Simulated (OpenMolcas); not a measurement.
# A workflow on SiH3 (SMILES [SiH3])

Aim: the energy (UHF/3-21G), then a single-point energy (CASSCF(3,3)/3-21G), then the energy (CASPT2(3,3)/3-21G), then the energy (SC-NEVPT2(3,3)/3-21G), then a single-point energy (MRCI(3,3)/3-21G) of SiH3. 

The results are computed with OpenMolcas 26.06.

2 further runs of the same task are left out: 1 that didn't finish, 1 set aside as unsound or not needed.

**Experimental background.**

The silyl radical is a pyramid of $C_{3v}$ symmetry with three Si–H bonds and an unpaired electron in a silicon orbital of mixed 3s and 3p character; the values below are compiled ones from reference works. The 3p part of that orbital appears in ESR of the radical isolated in krypton, where the $^{29}\mathrm{Si}$ anisotropic coupling constant $B$ has a magnitude of $24$ G [5]. The isotropic $^{1}\mathrm{H}$ coupling of the matrix-trapped radical is $8.1$ G [6]. In krypton the radical rotates, and the observed $g_\perp = 2.005$ and $g_\parallel = 2.007$ [5] are motional averages, not the principal values of a fixed molecule.

The pyramid inverts through a planar form, and its umbrella mode $\nu_2$ ($A_1$) lies at $727.9\ \mathrm{cm^{-1}}$ in the gas [4]. This is an anharmonic interval in a double-well potential, so a harmonic frequency computed at the pyramidal minimum should lie above it.

For the energy of the bonds, the enthalpy of formation of the gas at $298$ K is given as $205.4 \pm 13$ kJ/mol [1] and as $200.4 \pm 2.5$ kJ/mol [2], which agree within their uncertainties. The $\mathrm{H_2Si{-}H}$ dissociation energy is listed as $268$ kJ/mol [3], which is low against the usual value of about $290$ kJ/mol and is doubtful as a benchmark. Adding an electron to the half-filled orbital releases $1.406$ eV, the electron affinity [3].

Sources

[1] a printed reference work, on heats of formation of free radicals
[2] a printed reference work, on enthalpies of formation of free radicals
[3] a printed reference work, on structure and properties of AH3 type molecules
[4] a printed reference work, on vibrational frequencies of pyramidal XH3 molecules
[5] a printed reference work, on ESR of matrix-isolated Group IV hydride radicals
[6] a printed reference work, on EPR hyperfine couplings of small inorganic radicals

This is context; the session makes no direct comparison.

## 1. The molecule

The species is SiH3 (4 atoms), meant as a doublet with charge 0. SMILES: `[SiH3]`. The Si1–H4 distance was set to 2.972 Å, away from the relaxed value. At this shape a bond of the SMILES string is far longer than usual.

Bond lengths: Si1–H2 1.486 Å, Si1–H3 1.486 Å. Angles: H2–Si1–H3 111.2°.

## 2. The energy at UHF/3-21G (run 1)

File step1.input:

```
* H3Si Hartree-Fock
>>> EXPORT MOLCAS_PRINT=2

&gateway
  baslib
  $CurrDir
  coord
  4
  angstrom
  Si       1.216458      -0.817057       0.691938
  H        1.481828      -0.124857       1.979868
  H        0.698638      -2.191807       0.916098
  H       -0.628890       0.763250      -1.019990
  basis
  3-21G
  group
  NoSym

&seward

&scf
  uhf
  spin
  2
  scramble
  0.25
  prorbitals
  1 1
```

The basis set 3-21G is read from a file made from the Basis Set Exchange's data (not shown).

Started as:

```bash
export MOLCAS_MEM=1860
pymolcas step1.input > step1.log
```

Standard output:

```text
--- Start Module: gateway ---
[...]
--- Stop Module: gateway /rc=_RC_ALL_IS_WELL_ ---
--- Start Module: seward ---
[...]
      Basis functions           19
--- Stop Module: seward /rc=_RC_ALL_IS_WELL_ ---
--- Start Module: scf ---
[...]
       Convergence after  18 Iterations
[...]
::    Total SCF energy                               -288.9816135257
[...]
      Total spin, S                                     0.7339363118
[...]
      Total electronic charge=   17.000000
      Total            charge=   -0.000000
[...]
      Dipole Moment (debye):
      Origin of the operator (angstrom)=    1.1483   -0.7879    0.6854
                   X= -2.1407E-02               Y= -3.0573E-01               Z=  6.0981E-01           Total=  6.8249E-01
      Quadrupole Moment (debye*angstrom):
[...]
--- Stop Module: scf /rc=_RC_ALL_IS_WELL_ ---
[...]
```

Wall time 2 s (1 thread of Arm Neoverse V1, shared host); peak memory 0.37 GiB.

## 3. A single-point energy at CASSCF(3,3)/3-21G (run 2)

File step2.inp:

```
* H3Si CASSCF

&gateway
 baslib
 $CurrDir
 coord
 4
 angstrom
 Si       1.216458      -0.817057       0.691938
 H        1.481828      -0.124857       1.979868
 H        0.698638      -2.191807       0.916098
 H       -0.628890       0.763250      -1.019990
 basis
 3-21G
 group
 NoSym

&seward

&rasscf
 fileorb
 $CurrDir/step1.UnaOrb
 spin
 2
 nactel
 3 0 0
 inactive
 7
 ras2
 3
 orblisting
 Nothing
 orbappear
 Compact
```

The basis set 3-21G is read from a file made from the Basis Set Exchange's data (not shown).

Started as:

```bash
export MOLCAS_MEM=1860
pymolcas step2.inp > step2.log
```

Standard output:

```text
--- Start Module: gateway ---
[...]
--- Stop Module: gateway /rc=_RC_ALL_IS_WELL_ ---
--- Start Module: seward ---
[...]
      Basis functions           19
--- Stop Module: seward /rc=_RC_ALL_IS_WELL_ ---
--- Start Module: rasscf ---
[...]
      Number of active orbitals                  3
[...]
      Spin quantum number                      0.5
[...]
      Active orbitals                            3
[...]
      Number of CSFs                             8
[...]
      Number of root(s) required                 1
[...]
      Convergence after  8 iterations
[...]
      printout of CI-coefficients larger than  0.05 for root  1
      energy=    -288.991326
      conf/sym  111     Coeff  Weight
             1  2u0  -0.86910 0.75534
             2  u20   0.10101 0.01020
             3  20u   0.10544 0.01112
             4  udu  -0.08807 0.00776
             5  02u  -0.22945 0.05265
             7  u02  -0.21339 0.04553
[...]
      Natural orbitals and occupation numbers for root  1
      sym 1:   1.598881   1.006197   0.394922
      ************************************************************************************************************************
      *                                                    Final results                                                     *
[...]
::    RASSCF root number  1 Total energy:   -288.99132591
[...]
      Total electronic charge=   17.000000
      Total            charge=   -0.000000
[...]
      Dipole Moment (debye):
      Origin of the operator (angstrom)=    1.1483   -0.7879    0.6854
                   X=  3.0651E-01               Y= -1.9989E-01               Z=  1.6272E-01           Total=  4.0048E-01
      Quadrupole Moment (debye*angstrom):
[...]
--- Stop Module: rasscf /rc=_RC_ALL_IS_WELL_ ---
[...]
```

Wall time 1.8 s (1 thread of Arm Neoverse V1, shared host); peak memory 0.37 GiB.

## 4. A single-point energy at CASPT2(3,3)/3-21G (run 3)

File step3.inp:

```
* H3Si CASPT2

&gateway
  baslib=$CurrDir
  coord
  4
  angstrom
  Si       1.216458      -0.817057       0.691938
  H        1.481828      -0.124857       1.979868
  H        0.698638      -2.191807       0.916098
  H       -0.628890       0.763250      -1.019990
  basis=3-21G
  group=NoSym

&seward

&rasscf
  fileorb=$CurrDir/step2.RasOrb
  spin=2
  nactel=3 0 0
  inactive=7
  ras2=3
  orblisting=Nothing
  orbappear=Compact

&caspt2
  imaginary=0.1
  frozen=5
```

The basis set 3-21G is read from a file made from the Basis Set Exchange's data (not shown).

Started as:

```bash
export MOLCAS_MEM=1860
pymolcas step3.inp > step3.log
```

Standard output:

```text
--- Start Module: gateway ---
[...]
--- Stop Module: gateway /rc=_RC_ALL_IS_WELL_ ---
[...]
      Basis functions           19
[...]
--- Start Module: rasscf ---
[...]
      Number of active orbitals                  3
[...]
      Spin quantum number                      0.5
[...]
      Active orbitals                            3
[...]
      Number of CSFs                             8
[...]
      Number of root(s) required                 1
[...]
      Convergence after  4 iterations
[...]
      printout of CI-coefficients larger than  0.05 for root  1
      energy=    -288.991326
      conf/sym  111     Coeff  Weight
             1  2u0  -0.86910 0.75534
             2  u20   0.10101 0.01020
             3  20u   0.10544 0.01112
             4  udu  -0.08809 0.00776
             5  02u  -0.22945 0.05265
             7  u02  -0.21339 0.04553
[...]
      Natural orbitals and occupation numbers for root  1
      sym 1:   1.598885   1.006197   0.394918
      ************************************************************************************************************************
      *                                                    Final results                                                     *
[...]
::    RASSCF root number  1 Total energy:   -288.99132591
[...]
      Total electronic charge=   17.000000
      Total            charge=   -0.000000
[...]
      Dipole Moment (debye):
      Origin of the operator (angstrom)=    1.1483   -0.7879    0.6854
                   X=  3.0649E-01               Y= -1.9987E-01               Z=  1.6270E-01           Total=  4.0044E-01
      Quadrupole Moment (debye*angstrom):
[...]
--- Stop Module: rasscf /rc=_RC_ALL_IS_WELL_ ---
--- Start Module: caspt2 ---
[...]
 ###    WARNING: User changed nr of frozen orbitals.                         ###
 ###############################################################################
[...]
      E2 (Variational):          -0.0387980475
      Total energy:            -289.0301239530
[...]
      Reference weight:           0.97960
[...]
::    CASPT2 Root  1     Total energy:   -289.03012395
[...]
--- Stop Module: caspt2 /rc=_RC_ALL_IS_WELL_ ---
[...]
```

It took 1.8 s on 1 thread of Arm Neoverse V1, shared host; peak memory 0.37 GiB.

## 5. A single-point energy at SC-NEVPT2(3,3)/3-21G (run 4)

File step4.input:

```
>>> EXPORT MOLCAS_PRINT=2

&GATEWAY
 BasLib=$CurrDir
 Coord
 4
 angstrom
 Si       1.216458      -0.817057       0.691938
 H        1.481828      -0.124857       1.979868
 H        0.698638      -2.191807       0.916098
 H       -0.628890       0.763250      -1.019990
 Basis=3-21G
 Group=NoSym

&SEWARD

&RASSCF
 FileOrb=$CurrDir/step2.RasOrb
 Spin=2
 Nactel=3 0 0
 Inactive=7
 Ras2=3
 OrbListing=Nothing
 OrbAppear=Compact

&CASPT2
 SC-NEVPT2
 Frozen=5
```

The basis set 3-21G is read from a file made from the Basis Set Exchange's data (not shown).

Started as:

```bash
export MOLCAS_MEM=1860
pymolcas step4.input > step4.log
```

Standard output:

```text
--- Start Module: gateway ---
[...]
--- Stop Module: gateway /rc=_RC_ALL_IS_WELL_ ---
[...]
      Basis functions           19
[...]
--- Start Module: rasscf ---
[...]
      Number of active orbitals                  3
[...]
      Spin quantum number                      0.5
[...]
      Active orbitals                            3
[...]
      Number of CSFs                             8
[...]
      Number of root(s) required                 1
[...]
      Convergence after  4 iterations
[...]
      printout of CI-coefficients larger than  0.05 for root  1
      energy=    -288.991326
      conf/sym  111     Coeff  Weight
             1  2u0  -0.86910 0.75534
             2  u20   0.10101 0.01020
             3  20u   0.10544 0.01112
             4  udu  -0.08809 0.00776
             5  02u  -0.22945 0.05265
             7  u02  -0.21339 0.04553
[...]
      Natural orbitals and occupation numbers for root  1
      sym 1:   1.598885   1.006197   0.394918
      ************************************************************************************************************************
      *                                                    Final results                                                     *
[...]
::    RASSCF root number  1 Total energy:   -288.99132591
[...]
      Total electronic charge=   17.000000
      Total            charge=   -0.000000
[...]
      Dipole Moment (debye):
      Origin of the operator (angstrom)=    1.1483   -0.7879    0.6854
                   X=  3.0649E-01               Y= -1.9987E-01               Z=  1.6270E-01           Total=  4.0044E-01
      Quadrupole Moment (debye*angstrom):
[...]
--- Stop Module: rasscf /rc=_RC_ALL_IS_WELL_ ---
--- Start Module: caspt2 ---
[...]
 ###    WARNING: User changed nr of frozen orbitals.                         ###
 ###############################################################################
[...]
      E2 (Variational):          -0.0381765670
[...]
      E2 (Variational):          -0.0381371275
      Total energy:            -289.0294630330
[...]
      Reference weight:           0.98018
[...]
::    SC-NEVPT2 Root  1     Total energy:   -289.02946303
[...]
--- Stop Module: caspt2 /rc=_RC_ALL_IS_WELL_ ---
[...]
```

It took 1.8 s on 1 thread of Arm Neoverse V1, shared host; peak memory 0.37 GiB.

## 6. The energy at MRCI(3,3)/3-21G (run 5)

File step5.inp:

```
&GATEWAY
 BASLIB = $CurrDir
 COORD
 4
 angstrom
 Si       1.216458      -0.817057       0.691938
 H        1.481828      -0.124857       1.979868
 H        0.698638      -2.191807       0.916098
 H       -0.628890       0.763250      -1.019990
 BASIS = 3-21G
 GROUP = NoSym

&SEWARD

&RASSCF
 FILEORB = $CurrDir/step2.RasOrb
 SPIN = 2
 NACTEL = 3 0 0
 INACTIVE = 7
 RAS2 = 3
 ORBLISTING = Nothing
 ORBAPPEAR = Compact

&MOTRA
 LUMORB
 FROZEN = 5

&GUGA
 ELECTRONS = 7
 SPIN = 2
 INACTIVE = 2
 ACTIVE = 3
 CIALL = 1

&MRCI
 SDCI
```

The basis set 3-21G is read from a file made from the Basis Set Exchange's data (not shown).

Started as:

```bash
export MOLCAS_MEM=1860
pymolcas step5.inp > step5.log
```

Standard output:

```text
--- Start Module: gateway ---
[...]
--- Stop Module: gateway /rc=_RC_ALL_IS_WELL_ ---
[...]
      Basis functions           19
[...]
      Number of active orbitals                  3
[...]
      Spin quantum number                      0.5
[...]
      Active orbitals                            3
[...]
      Number of CSFs                             8
[...]
      Number of root(s) required                 1
[...]
      Convergence after  4 iterations
[...]
      printout of CI-coefficients larger than  0.05 for root  1
      energy=    -288.991326
      conf/sym  111     Coeff  Weight
             1  2u0  -0.86910 0.75534
             2  u20   0.10101 0.01020
             3  20u   0.10544 0.01112
             4  udu  -0.08809 0.00776
             5  02u  -0.22945 0.05265
             7  u02  -0.21339 0.04553
[...]
      Natural orbitals and occupation numbers for root  1
      sym 1:   1.598885   1.006197   0.394918
      ************************************************************************************************************************
      *                                                    Final results                                                     *
[...]
::    RASSCF root number  1 Total energy:   -288.99132591
[...]
      Dipole Moment (debye):
      Origin of the operator (angstrom)=    1.1483   -0.7879    0.6854
                   X=  3.0649E-01               Y= -1.9987E-01               Z=  1.6270E-01           Total=  4.0044E-01
      Quadrupole Moment (debye*angstrom):
[...]
      *** WARNING: Default frozen orbitals is overwritten by user input.
      *** Default values:   2
[...]
--- Start Module: guga ---
[...]
--- Stop Module: guga /rc=_RC_ALL_IS_WELL_ ---
--- Start Module: mrci ---
[...]
       (But an ACPF correction will be computed)
       USE THE DEFAULT ACPF G-VALUE GFAC=  0.28571428571428570
[...]
                      CI ENERGY:  -289.04484672
[...]
                ACPF CORRECTION:    -0.00166204
[...]
      Total electronic charge=   17.000000
      Total            charge=   -0.000000
[...]
     ACPF CORRECTION:     -0.00166204
[...]
  CI State   1     Total energy:   -289.04484672     QDav:     -0.00235612     QACPF:     -0.00166204
[...]
--- Stop Module: mrci /rc=_RC_ALL_IS_WELL_ ---
[...]
```

Run time: 1.9 s. Hardware: 1 thread of Arm Neoverse V1, shared host; peak memory 0.37 GiB.

## 7. Summary of results

```
                                                   quantity          value
                             run 1, UHF/3-21G: total energy  -288.98161 Eh
                            run 1, UHF/3-21G: dipole moment         0.68 D
       run 1, UHF/3-21G: HOMO energy (highest over α and β)       -8.99 eV
        run 1, UHF/3-21G: LUMO energy (lowest over α and β)        0.63 eV
                                     run 1, UHF/3-21G: ⟨S²⟩          1.273
                     run 2, CASSCF(3,3)/3-21G: total energy  -288.99133 Eh
   run 2, CASSCF(3,3)/3-21G: dipole moment (CASSCF density)         0.40 D
                     run 3, CASPT2(3,3)/3-21G: total energy  -289.03012 Eh
   run 3, CASPT2(3,3)/3-21G: dipole moment (CASSCF density)         0.40 D
                  run 4, SC-NEVPT2(3,3)/3-21G: total energy  -289.02946 Eh
run 4, SC-NEVPT2(3,3)/3-21G: dipole moment (CASSCF density)         0.40 D
                       run 5, MRCI(3,3)/3-21G: total energy  -289.04485 Eh
     run 5, MRCI(3,3)/3-21G: dipole moment (CASSCF density)         0.40 D
```

In words: ⟨S²⟩ (run 1, UHF/3-21G) is 1.27 where a pure doublet has 0.75: the reference is spin-contaminated. Mulliken charges (run 1, UHF/3-21G) run from -0.20 on H2 to +0.40 on Si1; they depend strongly on the basis. Mulliken charges (run 2, CASSCF(3,3)/3-21G) run from -0.17 on H2 to +0.34 on Si1. Mulliken charges (run 3, CASPT2(3,3)/3-21G) of the CASSCF density run from -0.17 on H2 to +0.34 on Si1; they depend strongly on the basis.
